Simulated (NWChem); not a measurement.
**Cl2 (chlorine): levels of theory compared**

Wanted: a comparison of 5 runs (HF/aug-cc-pVTZ, PBE0/aug-cc-pVTZ, SVWN5/aug-cc-pVTZ, MP2/aug-cc-pVTZ, CCSD(T)/aug-cc-pVTZ) of Cl2 (chlorine). 

Program for the calculation: NWChem 7.3.0.

3 further runs of the same task are left out: 3 set aside as unsound or not needed. Runs told in other sessions of the task aren't counted.

**What is known from experiment.**

Molecular chlorine, $\mathrm{Cl_2}$: measured properties

Chlorine is a diatomic gas under ordinary conditions. The values below are compiled ones from reference works and describe the gaseous molecule.

Spectroscopy gives an equilibrium bond length of $0.1989\ \mathrm{nm}$ [7]. Another compilation has $1.99\ \text{Å}$ [2], and an old value from band spectra is $1.98\ \text{Å}$ [8]. The harmonic constant of the stretching vibration is listed as $559.7\ \mathrm{cm^{-1}}$ [2]. An older spectroscopic value of $564.9\ \mathrm{cm^{-1}}$ [7] is doubtful, since it lies above the usual harmonic constant of about $560\ \mathrm{cm^{-1}}$, and the observed fundamental is lower still.

The spectroscopic dissociation energy $D_0$ is $2.481\ \mathrm{eV}$ [7]. The bond dissociation energy at $298\ \mathrm{K}$, from thermochemical data, is $58.2\ \mathrm{kcal/mol}$ [5], or about $2.5\ \mathrm{eV}$; the same figure is also tabulated simply as the bond energy [6]. The value at $298\ \mathrm{K}$ is expected to exceed $D_0$ by about $0.04\ \mathrm{eV}$, because it includes the thermal enthalpy of the atoms and the molecule. A static calculation without spin-orbit coupling should give a well deeper than $D_0$ by roughly $0.1\ \mathrm{eV}$, about one third of it from zero-point energy and the rest from the spin-orbit lowering of the two free atoms.

The first ionization energy is given as $11.48 \pm 0.01\ \mathrm{eV}$ [1] and as $11.50\ \mathrm{eV}$ [2]. For the electron affinity there are two older values, $2.44\ \mathrm{eV}$ [13] and $2.5\ \mathrm{eV}$ [12]. Both are close to the accepted adiabatic affinity of about $2.4\ \mathrm{eV}$; the vertical affinity is much smaller, as the bond lengthens considerably in the anion.

The mean polarizability volume is $4.50\ \text{Å}^3$ from molar refraction [11]. Other compiled values are $4.6 \times 10^{-30}\ \mathrm{m^3}$ [10] and an older $46.1 \times 10^{-25}\ \mathrm{cm^3}$ [9], which agree with each other at about $4.6\ \text{Å}^3$.

The molar heat capacity of the gas at constant pressure is $34.13\ \mathrm{J\,K^{-1}\,mol^{-1}}$ at $288.15\ \mathrm{K}$ and $1\ \mathrm{atm}$ [4]. At constant volume it is $6.01\ \mathrm{cal\,K^{-1}\,mol^{-1}}$ at room temperature [3], slightly below the usual value of roughly $6.1$ in the same unit.

Sources

[1] a printed reference work, on ionization potentials of molecular species
[2] a printed reference work, on atomic polarizabilities and spectroscopic constants of diatomic molecules
[3] a printed reference work, on kinetic theory and specific heats of gases
[4] a printed reference work, on heat capacities of gases and energy equipartition
[5] a printed reference work, on bond dissociation energies of gaseous molecules
[6] a printed reference work, on lone pairs, electronegativity and diatomic bond energies
[7] a printed reference work, on molecular spectroscopy data for small molecules
[8] a printed reference work, on interatomic potentials and constants of diatomic molecules
[9] a printed reference work, on high-pressure gas chromatography with supercritical mobile phases
[10] a printed reference work, on induced dipole interactions and molecular polarizabilities
[11] a printed reference work, on dipole moments and polarizabilities of small molecules
[12] a printed reference work, on ionization and excitation processes in gas plasmas
[13] a printed reference work, on molecular dipole moments, polarizabilities and electron affinities

The runs below aren't set against these values.

### Step 1. The structure to begin with

The species is Cl2 (2 atoms), meant as a singlet with charge 0. As SMILES, `ClCl`. The Cl1–Cl2 distance was set to 2.280 Å, away from the relaxed value.

Bond lengths: Cl1–Cl2 2.280 Å.

### Step 2. The energy at HF/aug-cc-pVTZ (run 1)

mymol.nw

```
start mymol
title "Cl2"
memory 2200 mb

geometry units angstroms noautosym nocenter noautoz
 Cl       1.099410      -0.366084       0.563687
 Cl      -0.845690       0.281600      -0.433600
end

basis spherical bse
 * library aug-cc-pVTZ
end

scf
 thresh 1e-08
 maxiter 80
 noprint "final vectors analysis"
end

task scf energy
```

Launch:

```
$ nwchem mymol.nw > mymol.out
```

Output:

```text
[...]
  functions       =   100
[...]
  wavefunction    = RHF
[...]
         Total SCF energy =   -918.974385973880
      One-electron energy =  -1403.258214589628
      Two-electron energy =    417.202419240874
 Nuclear repulsion energy =     67.081409374874
        Time for solution =     49.5s
[...]
```

It took 52 s on 1 thread of AMD EPYC 7B13 (Zen 3), shared host; peak memory 0.1 GiB.

### Step 3. The energy at PBE0/aug-cc-pVTZ (run 2)

cl2.nw

```
start cl2
memory total 2200 mb
geometry noautosym nocenter noautoz
   Cl       1.099410      -0.366084       0.563687
   Cl      -0.845690       0.281600      -0.433600
end
basis spherical bse
   * library aug-cc-pVTZ
end
dft
   xc pbe0
   grid fine
   convergence energy 1e-08
   maxiter 100
   mulliken
end
task dft energy
```

Launch:

```
$ nwchem cl2.nw > cl2.out
```

Output:

```text
[...]
          Wavefunction type:  closed shell.
          No. of atoms     :     2
          No. of electrons :    34
[...]
          Charge           :     0
          Spin multiplicity:     1
[...]
          AO basis - number of functions:   100
[...]
              XC Information
              --------------
                         PBE0 Method XC Functional
                     Hartree-Fock (Exact) Exchange  0.250
          PerdewBurkeErnzerhof Exchange Functional  0.750
            Perdew 1991 LDA Correlation Functional  1.000 local
           PerdewBurkeErnz. Correlation Functional  1.000 non-local
[...]
 d= 0,ls=0.0,diis     1   -920.0631205331 -9.87D+02  3.13D-03  3.80D-01     5.7
[...]
 d= 0,ls=0.0,diis     7   -920.0829190876 -6.00D-10  1.86D-08  6.12D-12    27.4
         Total DFT energy =     -920.082919087632
      One electron energy =    -1403.506957492971
           Coulomb energy =      472.390833697620
    Exchange-Corr. energy =      -56.048204667155
 Nuclear repulsion energy =       67.081409374874
[...]
      Total Density - Mulliken Population Analysis
     ---------------------------------------------
    Atom       Charge   Shell Charges
 -----------   ------   -------------------------------------------------------
    1 Cl  17    17.00   2.00  1.84  0.24  1.23  0.69  0.01  5.80  1.09  2.76  1.28  0.02  0.00  0.03  0.01  0.00  0.01
    2 Cl  17    17.00   2.00  1.84  0.24  1.23  0.69  0.01  5.80  1.09  2.76  1.28  0.02  0.00  0.03  0.01  0.00  0.01
[...]
```

Run time: 28 s. Hardware: 1 thread of AMD EPYC 7B13 (Zen 3), shared host; peak memory 0.12 GiB.

Run 3 isn't shown in full; the table further down has it.

### Step 4. A single-point energy at MP2/aug-cc-pVTZ (run 4)

input.nw

```
start input
title "Cl2 energy"
memory total 2200 mb
geometry units angstrom noautosym nocenter noautoz
   Cl       1.099410      -0.366084       0.563687
   Cl      -0.845690       0.281600      -0.433600
end
basis spherical bse
   Cl library aug-cc-pVTZ
end
scf
   thresh 1e-08
   maxiter 80
end
mp2
   freeze core 10
   tight
end
task mp2 energy
```

Launch:

```
$ nwchem input.nw > input.out
```

Output:

```text
[...]
  functions       =   100
[...]
  wavefunction    = RHF
[...]
         Total SCF energy =   -918.974385973880
      One-electron energy =  -1403.258214589628
      Two-electron energy =    417.202419240874
 Nuclear repulsion energy =     67.081409374874
        Time for solution =     49.7s
[...]
          Total MP2 energy          -919.366938110804
[...]
```

Wall time 60 s (1 thread of AMD EPYC 7B13 (Zen 3), shared host); peak memory 0.21 GiB.

### Step 5. The energy at CCSD(T)/aug-cc-pVTZ (run 5)

job.nw

```
start job
title "Cl2 energy"
memory 2200 mb

geometry noautosym nocenter noautoz
   Cl       1.099410      -0.366084       0.563687
   Cl      -0.845690       0.281600      -0.433600
end

basis spherical bse
   * library aug-cc-pVTZ
end

scf
   thresh 1e-08
   maxiter 80
   noprint "final vectors analysis"
end

ccsd
   freeze core 10
   maxiter 60
end

task ccsd(t) energy
```

Launch:

```
$ nwchem job.nw > job.out
```

Output:

```text
[...]
  functions       =   100
[...]
  wavefunction    = RHF
[...]
         Total SCF energy =   -918.974385973880
      One-electron energy =  -1403.258214589628
      Two-electron energy =    417.202419240874
 Nuclear repulsion energy =     67.081409374874
        Time for solution =     49.9s
[...]
 Total MP2 energy:           -919.366938110803744
[...]
             energy      energy      error      ampl     ampl      Block
                                                time     time      time
[...]
 Total CCSD energy:           -919.400799433273505
[...]
 Total CCSD+T(CCSD) energy:           -919.422493572907115
[...]
 Total CCSD(T) energy:                -919.422223330749148
[...]
```

Run time: 4.6 min. Hardware: 1 thread of AMD EPYC 7B13 (Zen 3), shared host; peak memory 0.23 GiB.

### Step 6. All runs side by side

```
run                level  iteration cap   module  energy (Eh)  dipole moment (D) of the reference  wall time
  1       HF/aug-cc-pVTZ             80      scf  -918.974386                                0.00       52 s
  2     PBE0/aug-cc-pVTZ            100      dft  -920.082919                                0.00       28 s
  3    SVWN5/aug-cc-pVTZ            100      dft  -917.426591                                0.00       27 s
  4      MP2/aug-cc-pVTZ             80      mp2  -919.366938                                   –       60 s
  5  CCSD(T)/aug-cc-pVTZ             80  ccsd(t)  -919.422223                                   –    4.6 min
```

### Step 7. What came out

| quantity | value |
| --- | --- |
| run 5: total energy | -919.42222 Eh |
| run 5: correlation energy (10 core orbitals frozen) | -447.8 mEh |
| run 5: (T) correction | -21.42 mEh |

**Reading.** Below the HF energy at the same shape and in the same basis (aug-cc-pVTZ): MP2 -392.6 mEh; CCSD(T) -447.8 mEh. Totals of different functionals can't be ranked against each other. All runs together took 7.4 min, the longest 4.6 min.
